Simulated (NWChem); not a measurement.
# SOF2 (thionyl fluoride) at B3LYP/SBKJC-VDZ (core potential), part 1 of 2

What is the vertical ionisation energy of SOF2 (thionyl fluoride) at B3LYP/SBKJC-VDZ (core potential)? 

Program for the calculation: NWChem 7.3.0.

**Experimental background.**

Rotational spectroscopy of the gas gives, in the A-reduction, $A = 8614.8$ MHz, $B = 8356.95$ MHz and $C = 4952.94$ MHz, as compiled in a reference work [4]. These constants include vibrational averaging, which usually leaves them a few tenths of a percent below those of the static equilibrium structure. That difference far exceeds the last digits quoted, so a calculation without vibrational corrections should not be judged by them.

The molecule is pyramidal, with sulfur at the apex. Compiled bond lengths are $141.2$ pm for S–O [1] and $1.585 \pm 0.005$ Å for S–F [2]. The F–S–O angle is $106.8^\circ$ [1] and the F–S–F angle $92.8 \pm 1^\circ$ [2]. A rigid molecule built from these four values, with the most abundant isotopes, reproduces the three rotational constants to roughly $0.1\,\%$. This shows that the figures are mutually consistent, but not that they are independent.

The total dipole moment is $1.63$ D, also a compiled value [3]. By symmetry it lies in the mirror plane that contains the S–O bond.

The F 1s binding energy depends most on an outside calibration. Gas-phase photoelectron spectroscopy with Mg K$\alpha$ radiation puts it at $693.6$ eV, on a scale where F 1s of CHF$_3$ lies at $694.4$ eV [5]. Any revision of that reference moves the value equally. A Hartree–Fock orbital energy omits the relaxation around the core hole and so overestimates the binding energy.

Sources

[1] a printed reference work, on bond angles and electron pair repulsion in molecules
[2] a printed reference work, on bond lengths and angles of inorganic molecules
[3] a printed reference work, on dielectric and dipole properties of inorganic substances
[4] a printed reference work, on rotational and centrifugal distortion constants of asymmetric rotors
[5] a printed reference work, on fluorine core-level binding energies from photoelectron spectroscopy

This is context; the session makes no direct comparison.

### 1 Starting point

SOF2: 4 atoms, total charge 0, spin state singlet. As SMILES, `O=S(F)F`. The shape is that of a PBE0-D4/def2-TZVP optimisation.

Bond lengths: O1–S2 1.419 Å, S2–F3 1.588 Å, S2–F4 1.588 Å. Angles: O1–S2–F3 106.5°, O1–S2–F4 106.4°, F3–S2–F4 93.0°.

### 2 A single-point energy at B3LYP/SBKJC-VDZ (core potential)

Contents of f2os.nw:

```
start f2os
memory stack 880 mb heap 220 mb global 1100 mb

geometry units au noautosym nocenter noautoz
  O   1.76198064  0.12585576 -1.92336325
  S  -0.28591556 -0.80540127 -0.46430571
  F  -2.12480805  1.51971775  0.00075589
  F   0.64874298 -0.84017224  2.38691307
end

basis spherical bse
  * library SBKJC-VDZ
end

ecp bse
  O library SBKJC-VDZ
  S library SBKJC-VDZ
  F library SBKJC-VDZ
end

dft
  xc b3lyp
  grid fine
  convergence energy 1e-08
  iterations 100
  mulliken
  print low
end

task dft
```

Run with:

```
$ nwchem f2os.nw > f2os.out
```

Output:

```text
Northwest Computational Chemistry Package (NWChem) 7.3.0
             --------------------------------------------------------

           Job information
           ---------------

    nwchem branch   = 7.3.0
    use scalapack   = T
    input           = f2os.nw
    prefix          = f2os.
    data base       = ./f2os.db
    status          = startup
    nproc           =        1

           Memory information
           ------------------

    heap     =     28835834 doubles =      220.0 Mbytes
    stack    =    115343359 doubles =      880.0 Mbytes
    global   =    144179200 doubles =     1100.0 Mbytes (distinct from heap & stack)
    total    =    288358393 doubles =     2200.0 Mbytes
    verify   = yes
    hardfail = no

           Directory information
           ---------------------

  0 permanent = .
  0 scratch   = .

                                NWChem Input Module
                                -------------------

                             Geometry "geometry" -> ""
                             -------------------------

 Output coordinates in a.u. (scale by  1.000000000 to convert to a.u.)

  No.       Tag          Charge          X              Y              Z
 ---- ---------------- ---------- -------------- -------------- --------------
    1 O                    8.0000     1.76198064     0.12585576    -1.92336325
    2 S                   16.0000    -0.28591556    -0.80540127    -0.46430571
    3 F                    9.0000    -2.12480805     1.51971775     0.00075589
    4 F                    9.0000     0.64874298    -0.84017224     2.38691307

      Atomic Mass
      -----------

      O                 15.994910
      S                 31.972070
      F                 18.998400

 Effective nuclear repulsion energy (a.u.)     193.9295172763

            Nuclear Dipole moment (a.u.)
            ----------------------------
        X                 Y               Z
 ---------------- ---------------- ----------------
    -3.7633894700    -5.7636646500    -1.3267767200

            XYZ format geometry
            -------------------
     4
 geometry
 O                     0.93240007     0.06660000    -1.01780007
 S                    -0.15130001    -0.42620003    -0.24570002
 F                    -1.12440008     0.80420006     0.00040000
 F                     0.34330003    -0.44460003     1.26310009

 ==============================================================================
                                internuclear distances
 ------------------------------------------------------------------------------
       center one      |      center two      | atomic units |       a.u.
 ------------------------------------------------------------------------------
    2 S                |   1 O                |     2.68141  |     2.68141
    3 F                |   2 S                |     3.00066  |     3.00066
    4 F                |   2 S                |     3.00071  |     3.00071
 ------------------------------------------------------------------------------
                         number of included internuclear distances:          3
 ==============================================================================

 ==============================================================================
                                 internuclear angles
 ------------------------------------------------------------------------------
        center 1       |       center 2       |       center 3       |  degrees
 ------------------------------------------------------------------------------
    1 O                |   2 S                |   3 F                |   106.45
    1 O                |   2 S                |   4 F                |   106.45
    3 F                |   2 S                |   4 F                |    93.01
 ------------------------------------------------------------------------------
                            number of included internuclear angles:          3
 ==============================================================================

 Summary of "ao basis" -> "" (spherical)
 ------------------------------------------------------------------------------
       Tag                 Description            Shells   Functions and Types
 ---------------- ------------------------------  ------  ---------------------
 *                         SBKJC-VDZ                  on all atoms

                 ECP       "ecp basis" -> "" (cartesian)
                -----
  [basis functions not shown]

                                 NWChem DFT Module
                                 -----------------

                      Basis "ao basis" -> "ao basis" (spherical)
                      -----
  [basis functions not shown]

 Summary of "ao basis" -> "ao basis" (spherical)
 ------------------------------------------------------------------------------
       Tag                 Description            Shells   Functions and Types
 ---------------- ------------------------------  ------  ---------------------
 O                         SBKJC-VDZ                 4        8   2s2p
 S                         SBKJC-VDZ                 4        8   2s2p
 F                         SBKJC-VDZ                 4        8   2s2p

  Caching 1-el integrals
   Time after variat. SCF:      0.1

     ---------------------------------------------
      Total Density - Mulliken Population Analysis
     ---------------------------------------------

    Atom       Charge   Shell Charges
 -----------   ------   -------------------------------------------------------
    1 O    6     6.84   1.44  3.89  0.37  1.14
    2 S    6     4.20   1.42  2.04  0.51  0.23
    3 F    7     7.48   1.50  4.31  0.41  1.26
    4 F    7     7.48   1.50  4.31  0.41  1.26
   Time prior to 1st pass:      0.1

           Memory utilization after 1st SCF pass:
           Heap Space remaining (MW):        0.00                  46
          Stack Space remaining (MW):      115.34           115343028

   convergence    iter        energy       DeltaE   RMS-Dens  Diis-err    time
 ---------------- ----- ----------------- --------- --------- ---------  ------
 d= 0,ls=0.0,diis     1    -74.0362690154 -1.45D+02  8.03D-02  1.06D+00     0.5
 d= 0,ls=0.0,diis     2    -73.7354326072  3.01D-01  5.65D-02  4.07D+00     0.7
 d= 0,ls=0.0,diis     3    -74.1574074525 -4.22D-01  1.71D-02  5.23D-01     1.0
 d= 0,ls=0.0,diis     4    -74.2128651409 -5.55D-02  3.02D-03  2.00D-02     1.2
 d= 0,ls=0.0,diis     5    -74.2147990346 -1.93D-03  4.98D-04  4.16D-04     1.5
  Resetting Diis
 d= 0,ls=0.0,diis     6    -74.2148457261 -4.67D-05  8.91D-05  7.43D-06     1.9
 d= 0,ls=0.0,diis     7    -74.2148466897 -9.64D-07  2.19D-05  7.24D-08     2.1
 d= 0,ls=0.0,diis     8    -74.2148466412  4.84D-08  1.53D-05  5.29D-07     2.4
 d= 0,ls=0.0,diis     9    -74.2148466986 -5.74D-08  8.47D-07  3.47D-10     2.6
 d= 0,ls=0.0,diis    10    -74.2148466987 -2.97D-11  3.99D-07  2.57D-10     2.9

         Total DFT energy =      -74.214846698666
      One electron energy =     -263.778242257841
           Coulomb energy =      133.591977948346
    Exchange-Corr. energy =      -15.142216793559
 Nuclear repulsion energy =       71.113634404388

 Numeric. integr. density =       26.000000179687

     Total iterative time =      2.8s

     ---------------------------------------------
      Total Density - Mulliken Population Analysis
     ---------------------------------------------

    Atom       Charge   Shell Charges
 -----------   ------   -------------------------------------------------------
    1 O    6     6.36   1.46  3.54  0.40  0.97
    2 S    6     5.12   1.56  2.92  0.45  0.19
    3 F    7     7.26   1.51  4.15  0.42  1.19
    4 F    7     7.26   1.51  4.15  0.42  1.19

     -------------------------------------------
      Total Density - Lowdin Population Analysis
     -------------------------------------------

    Atom       Charge   Shell Charges
 -----------   ------   -------------------------------------------------------
    1 O    6     6.63   1.23  3.37  0.55  1.48
    2 S    6     4.55   1.01  2.45  0.46  0.63
    3 F    7     7.41   1.32  3.95  0.59  1.56
    4 F    7     7.41   1.32  3.95  0.59  1.56

 Task  times  cpu:        2.9s     wall:        2.9s
 Total times  cpu:        2.9s     wall:        2.9s
```

Run time: 3.9 s. Hardware: 1 thread of AMD EPYC 7R43 (Zen 3), shared host; peak memory 0.11 GiB.

(Continued in part 2 of 2.)
